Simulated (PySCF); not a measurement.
# AsF3 (arsenic trifluoride): wB97X/cc-pVDZ

What is the vertical singlet–triplet gap of AsF3 (arsenic trifluoride) at wB97X/cc-pVDZ? The job is set up through a Python script.

The results are computed with PySCF 2.14.0.

2 further runs of the same task are left out: 2 set aside as unsound or not needed. Runs told in other sessions of the task aren't counted.

**What is known from experiment.**

Arsenic trifluoride is a pyramidal molecule of C₃ᵥ symmetry. The values below are for the gas and are taken from reference works.

The As–F bond length is given as 1.706 Å [8], as 1.710 Å from electron diffraction and microwave work [7], and, in an older value, as 1.712 ± 0.005 Å [9]. The F–As–F angle is given as 95.8° [5], 95.9°, again from electron diffraction and microwave work [7], and 96.2° [6]. These values span 0.006 Å and 0.4°. A rotational constant of 0.1961011 cm⁻¹ is listed [10]; its size matches B, for rotation about an axis perpendicular to the threefold axis. Arsenic and fluorine each have a single stable isotope, so it refers to one isotopologue.

The vibrational frequencies are 738.5 cm⁻¹ for the symmetric stretch ν₁ (A₁), 336.8 cm⁻¹ for the symmetric bend ν₂ (A₁), 698.8 cm⁻¹ for the degenerate stretch ν₃ (E) and 262.0 cm⁻¹ for the degenerate bend ν₄ (E) [4]. Anharmonicity places observed stretching fundamentals below the harmonic frequencies, here by roughly 1%, which is far more than the last quoted digit.

The electric dipole moment is 2.59 ± 0.05 D [3]. In the ultraviolet photoelectron spectrum the first band, assigned to ionisation from an a₁ orbital, has a vertical energy of 13.00 eV [11].

The enthalpy of formation of the gas from the elements is −187.80 kcal/mol at 298 K and −186.82 kcal/mol at 0 K [2]. An older compilation gives −218.3 kcal/mol at 25 °C [1]; this is about 30 kcal/mol more negative than the usual value, near −188 kcal/mol, and is doubtful. Zero-point energy is greater in the molecule than in the elements from which it forms, so a static reaction energy should be more negative than the 0 K enthalpy, by roughly 2 kcal/mol.

Sources

[1] a printed reference work, on standard heats of formation of inorganic compounds
[2] a printed reference work, on standard thermochemical data for arsenic and barium compounds
[3] a printed reference work, on gas-phase electric dipole moments of inorganic molecules
[4] a printed reference work, on vibrational frequencies of pyramidal inorganic molecules and ions
[5] a printed reference work, on bond angles and electron pair repulsion in molecules
[6] a printed reference work, on shapes of AB3 molecules and bond angles
[7] a printed reference work, on gas-phase structures of small inorganic molecules
[8] a printed reference work, on bond lengths and angles of gas-phase molecules
[9] a printed reference work, on bonding and structure of organoarsenic and organoantimony compounds
[10] a printed reference work, on rotational constants and geometries of four-atomic molecules
[11] a printed reference work, on ultraviolet photoelectron ionization energies of small molecules

This is context; the session makes no direct comparison.

### Step 1. Starting point

AsF3: 4 atoms, total charge 0, spin state singlet. As SMILES, `F[As](F)F`. Geometry: a GFN2-xTB relaxation, a rough one for these elements and not checked as a minimum.

Bond lengths: F1–As2 1.720 Å, As2–F3 1.720 Å, As2–F4 1.720 Å. Angles: F1–As2–F3 92.9°, F1–As2–F4 92.8°, F3–As2–F4 92.8°.

### Step 2. The energy at wB97X/cc-pVDZ

job.py

```python
from pyscf import gto, dft

mol = gto.M(
    atom='''
F     -0.798390     0.757346     2.525959
As    -0.932089    -0.922583    -0.253582
F      2.251590    -1.574747    -0.201747
F     -0.521130     1.739984    -2.070630
''',
    max_memory=1860,
    spin=0,
    basis='cc-pvdz',
    verbose=3,
    unit='bohr',
)

myscf = dft.RKS(mol, xc='wb97x')
myscf.conv_tol = 1e-10
myscf.grids.level = 5
myscf.kernel()
if not myscf.converged:
    myscf = myscf.newton().run(myscf.mo_coeff, myscf.mo_occ)

e_tot = myscf.e_tot
print('Final energy', e_tot)
```

The run is started by

```
$ OMP_NUM_THREADS=1 python job.py
```

The log of the run:

```text
converged SCF energy = -2535.42083320505
Final energy -2535.4208332050457
```

Run time: 17 s. Hardware: 1 thread of Arm Neoverse V2, shared host; peak memory 0.36 GiB.

### Step 3. The triplet

calc.py

```python
from pyscf import gto, dft

mol = gto.Mole()
mol.atom = '''
F     -0.798390     0.757346     2.525959
As    -0.932089    -0.922583    -0.253582
F      2.251590    -1.574747    -0.201747
F     -0.521130     1.739984    -2.070630
'''
mol.basis = 'cc-pvdz'
mol.verbose = 3
mol.unit = 'bohr'
mol.spin = 2
mol.max_memory = 1860
mol.build()

mf = dft.UKS(mol)
mf.xc = 'wb97x'
mf.conv_tol = 1e-10
mf.grids.level = 5
mf.kernel()
if not mf.converged:
    mf = mf.newton().run(mf.mo_coeff, mf.mo_occ)

etot = mf.e_tot
print('E(%s) = %.9f' % ('WB97X', etot))
```

The run is started by

```
$ OMP_NUM_THREADS=1 python calc.py
```

The log of the run:

```text
WARN: HOMO -0.0209804906389744 >= LUMO -0.382965584845532

converged SCF energy = -2535.18642137041  <S^2> = 2.0060921  2S+1 = 3.0040586
E(WB97X) = -2535.186421370
```

Wall time 58 s (1 thread of Arm Neoverse V2, shared host); peak memory 0.38 GiB.

### Step 4. What came out

At wB97X/cc-pVDZ:

```
                                        quantity           value
                           singlet: total energy  -2535.42083 Eh
                          singlet: dipole moment          2.96 D
                            singlet: HOMO energy       -12.12 eV
                            singlet: LUMO energy         1.43 eV
                          singlet: HOMO–LUMO gap        13.55 eV
                           triplet: total energy  -2535.18642 Eh
                          triplet: dipole moment          2.48 D
     triplet: HOMO energy (highest over α and β)        -5.98 eV
      triplet: LUMO energy (lowest over α and β)        -5.31 eV
                                   triplet: ⟨S²⟩           2.006
vertical energy of the triplet above the singlet        6.379 eV
```

**Reading.** At this shape the triplet lies 6.38 eV (147 kcal/mol) above the singlet. Mulliken charges (singlet) run from -0.35 on F1 to +1.06 on As2. Mulliken charges (triplet) run from -0.29 on F3 to +0.83 on As2; they depend strongly on the basis.
